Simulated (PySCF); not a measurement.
**One shape, several levels: doublet [F2]+**

We compute a comparison of 4 runs (UHF/STO-3G, UHF/3-21G, UB3LYP/6-31G*, USCS-MP2/cc-pVTZ) of doublet [F2]+. Input form: a Python script.

The results are computed with PySCF 2.14.0.

3 further runs of the same task are left out: 3 set aside as unsound or not needed. Runs told in other sessions of the task aren't counted.

**Experimental background.**

The values below, for gaseous F₂ in its electronic ground state, are compiled in reference works and serve as a guide rather than as fine tests. The bond dissociation energy is given as 37.8 kcal/mol at 298 K [1], 156 kJ/mol [3] and 1.66 eV [2]. The last exceeds the usual zero-kelvin value of 1.60 eV by about the zero-point energy. A static calculation without spin–orbit coupling gives a well deeper than the zero-kelvin dissociation energy by about 0.09 eV: some 0.06 eV is zero-point energy, and 0.03 eV comes from the spin–orbit lowering of the two separated atoms. The dissociation enthalpy at 298 K lies about 0.04 eV above the zero-kelvin value.

The equilibrium bond length is 1.4119 Å from Raman spectroscopy [4], also listed as 1.41 Å [2]. An old value of 1.435 Å [5] is too long. The rotational constant, 0.89 cm⁻¹ [9], agrees with the shorter distance; the longer one would give about 0.86 cm⁻¹.

For the stretching vibration, the harmonic constant is 916.6 cm⁻¹ [2], and this is the number to set beside a harmonic calculation. An older value of 892 cm⁻¹ [8] lies near the observed fundamental, which anharmonicity places some 20 cm⁻¹ below the harmonic constant.

The first ionisation energy is 15.686 eV [2] or, rounded, 15.7 eV [6]; an old value of 15.83 eV [7] is high against the usual 15.7 eV. The electron affinity is 2.96 eV [10], an older value slightly below the usual 3.0–3.1 eV. It is to be compared with a calculation in which the anion is relaxed to its own, much longer bond length. The polarizability volume is 1.3 Å³ [11], a rounded older value.

Sources

[1] a printed reference work, on bond dissociation energies of gaseous molecules
[2] a printed reference work, on atomic polarizabilities and spectroscopic constants of diatomic molecules
[3] a printed reference work, on preparation and properties of halogen fluorides
[4] a printed reference work, on bond lengths and angles of gas-phase inorganic molecules
[5] a printed reference work, on semiempirical orbital calculations compared with observed diatomic molecules
[6] a printed reference work, on Hartree-Fock wave functions of diatomic molecules
[7] a printed reference work, on ionisation energies of atoms and small molecules
[8] a printed reference work, on real-space finite-difference calculations of diatomic molecules
[9] a printed reference work, on rotational energy levels and spectroscopy of linear molecules
[10] a printed reference work, on molecular dipole moments, polarizabilities and electron affinities
[11] a printed reference work, on intermolecular forces, dipole moments and molecular polarizabilities

The runs below aren't set against these values.

## Step 1: The system as given

The species is [F2]+ (2 atoms), meant as a doublet with charge +1. SMILES of the parent species: `FF`. Geometry: relaxed at PBE0-D4/def2-TZVP. That shape belongs to the parent species and isn't relaxed for this state.

Bond lengths: F1–F2 1.376 Å.

## Step 2: A single-point energy at UHF/STO-3G (run 1)

The input, input.xyz:

```xyz
2
F2
F     -0.583900     0.212400    -0.295000
F      0.583900    -0.212400     0.295000
```

The input, input.py:

```python
from pyscf import gto, scf

mol = gto.M(
    atom='input.xyz',
    max_memory=1860,
    basis='sto-3g',
    spin=1,
    verbose=4,
    charge=1,
)

hf = scf.UHF(mol)
hf.conv_tol = 1e-10
hf.kernel()
if not hf.converged:
    hf = hf.newton().run(hf.mo_coeff, hf.mo_occ)

e_final = hf.e_tot
print('E = %.10f Eh' % e_final)
```

Command:

```console
$ OMP_NUM_THREADS=1 python input.py
```

The log of the run:

```text
PySCF version 2.14.0

[INPUT] num. atoms = 2
[INPUT] num. electrons = 17
[INPUT] charge = 1
[INPUT] spin (= nelec alpha-beta = 2S) = 1
[INPUT] symmetry False subgroup None
[INPUT] Mole.unit = angstrom
[INPUT] Symbol           X                Y                Z      unit          X                Y                Z       unit  Magmom
[INPUT]  1 F     -0.583900000000   0.212400000000  -0.295000000000 AA   -1.103411084134   0.401377828858  -0.557469206747 Bohr   0.0
[INPUT]  2 F      0.583900000000  -0.212400000000   0.295000000000 AA    1.103411084134  -0.401377828858   0.557469206747 Bohr   0.0

nuclear repulsion = 31.1594507629376
number of shells = 6
number of NR pGTOs = 30
number of NR cGTOs = 10
basis = sto-3g
ecp = {}

[... 19 lines left out ...]
WARN: beta  nocc = 8  HOMO -0.453513881777559 >= LUMO -0.453513881777556
[... 26 lines left out ...]
converged SCF energy = -195.51314261644  <S^2> = 0.75038203  2S+1 = 2.000382
E = -195.5131426164 Eh
```

Wall time 0.5 s (1 thread of Arm Neoverse V2, shared host); peak memory 0.099 GiB.

## Step 3: A single-point energy at UHF/3-21G (run 2)

The input, input.py:

```python
from pyscf import gto

mol = gto.M(
    atom=[
    ('F', (-0.583900, 0.212400, -0.295000)),
    ('F', (0.583900, -0.212400, 0.295000)),
],
    verbose=3,
    basis='3-21g',
    max_memory=1860,
    spin=1,
    charge=1,
)

mf = mol.UHF()
mf.conv_tol = 1e-10
mf.kernel()
if not mf.converged:
    mf = mf.newton().run(mf.mo_coeff, mf.mo_occ)

energy = mf.e_tot
print('E(%s) = %.9f' % ('HF', energy))
```

Command:

```console
$ OMP_NUM_THREADS=1 python input.py
```

The log of the run:

```text
converged SCF energy = -197.052938624672  <S^2> = 0.75671784  2S+1 = 2.0067066
E(HF) = -197.052938625
```

It took 0.62 s on 1 thread of Arm Neoverse V2, shared host; peak memory 0.12 GiB.

Run 3 isn't shown in full; the table further down has it.

## Step 4: The energy at USCS-MP2/cc-pVTZ (run 4)

The input, input.py:

```python
from pyscf import gto, mp

mol = gto.M(
    atom='F -0.583900 0.212400 -0.295000; F 0.583900 -0.212400 0.295000',
    basis='cc-pvtz',
    max_memory=1860,
    charge=1,
    spin=1,
    verbose=3,
)

hf = mol.UHF()
hf.conv_tol = 1e-10
hf.kernel()
if not hf.converged:
    hf = hf.newton().run(hf.mo_coeff, hf.mo_occ)

pt = mp.MP2(hf, frozen=2).run()
e_final = hf.e_tot + 1.2 * pt.e_corr_os + pt.e_corr_ss / 3
print('E = %.10f Eh' % e_final)
```

Command:

```console
$ OMP_NUM_THREADS=1 python input.py
```

The log of the run:

```text
converged SCF energy = -198.16961917604  <S^2> = 0.76847046  2S+1 = 2.0183859
E(UMP2) = -198.714964127798  E_corr = -0.545344951757997
E(SCS-UMP2) = -198.696412502673  E_corr = -0.526793326632694
E = -198.6964125027 Eh
```

It took 0.97 s on 1 thread of Arm Neoverse V2, shared host; peak memory 0.14 GiB.

## Step 5: Overview of the runs

```csv
run,level,integration grid,frozen core orbitals,energy (Eh),HOMO energy (eV),LUMO energy (eV),⟨S²⟩,wall time
1,UHF/STO-3G,–,–,-195.513143,-26.56,-12.54,0.750,0.5 s
2,UHF/3-21G,–,–,-197.052939,-29.14,-14.92,0.757,0.62 s
3,UB3LYP/6-31G* (spherical functions),5,–,-198.927237,-23.85,-20.34,0.752,2.3 s
4,USCS-MP2/cc-pVTZ,–,2,-198.696413,-28.66,-14.22,0.768,0.97 s
```

## Step 6: Outcome

| quantity | value |
| --- | --- |
| run 4: total energy | -198.69641 Eh |
| run 4: HOMO energy (Hartree–Fock orbitals) (highest over α and β) | -28.66 eV |
| run 4: LUMO energy (Hartree–Fock orbitals) (lowest over α and β) | -14.22 eV |
| run 4: correlation energy (2 core orbitals frozen) | -526.8 mEh |
| run 4: ⟨S²⟩ of the reference determinant | 0.768 |

**Reading.** In run 1 the basis is minimal, so the values are rough. All runs together took 4.4 s, the longest 2.3 s.
